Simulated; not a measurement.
**LiBr: a closer look at a trial structure**

Method: DFT PBE, scalar-relativistic, plane waves, PAW.

## Step 1: Starting point

It takes space group Fm-3m (No. 225, cubic). Conventional cell: a = 5.511 Å, b = 5.511 Å, c = 5.511 Å, α = 90.00°, β = 90.00°, γ = 90.00°. Li (site symmetry m-3m) is surrounded by 6 Br at 2.76 Å. Br (site symmetry m-3m) is surrounded by 6 Li at 2.76 Å.

As a file:

```
Li Br
1.0
     0.00000    2.75569    2.75569
     2.75569    0.00000    2.75569
     2.75569    2.75569    0.00000
Li Br
1 1
Direct
  0.50000 0.50000 0.50000
  0.00000 0.00000 0.00000
```

The cell was relaxed beforehand at this level, from an invented guess; it needn't be the stable form of this composition. At a tolerance of 0.02 Å it has space group Fm-3m (No. 225); it has 20.93 Å³/atom, an uncorrected energy of -1.55 eV/atom over the elements.

## Step 2: Static run: bands, density of states and charges

Input file input.yaml:

```yaml
crystal:
  lattice:
    - [0.0, 2.7556943316, 2.7556943316]
    - [2.7556943316, 0.0, 2.7556943316]
    - [2.7556943316, 2.7556943316, 0.0]
  atoms:
    - { symbol: Li, position: [0.5, 0.5, 0.5] }
    - { symbol: Br, position: [0.0, 0.0, 0.0] }
basis:
  ecutwfc: 420
kpoints:
  mp_grid: { grid: [8, 8, 8] }
  band_path:
    path:
      - [[0.0, 0.0, 0.0], [0.5, 0.0, 0.5], [0.625, 0.25, 0.625]]
      - [[0.375, 0.375, 0.75], [0.0, 0.0, 0.0], [0.5, 0.5, 0.5], [0.5, 0.25, 0.75], [0.5, 0.0, 0.5]]
    npoints: 14
hamiltonian:
  xc: pbe
scf:
  occupations: { method: gaussian, width: 0.02 }
  n_extra_bands: 6
output:
  forces: true
  stress: true
  eigenvalues: true
  populations: true
  dos: { projected: true, de: 0.02, nscf_kmesh: { grid: [12, 12, 12] } }
  bader: true
```

Started as:

```console
$ dft run input.yaml --threads 1 --pin off --max-ram 2560MiB --backend cpu --events-out ev --progress --plain --runs-dir out
```

What time and memory should one allow on 1 thread of Arm Neoverse V2, shared host?

About 8.9 s, with a peak of 0.28 GiB.
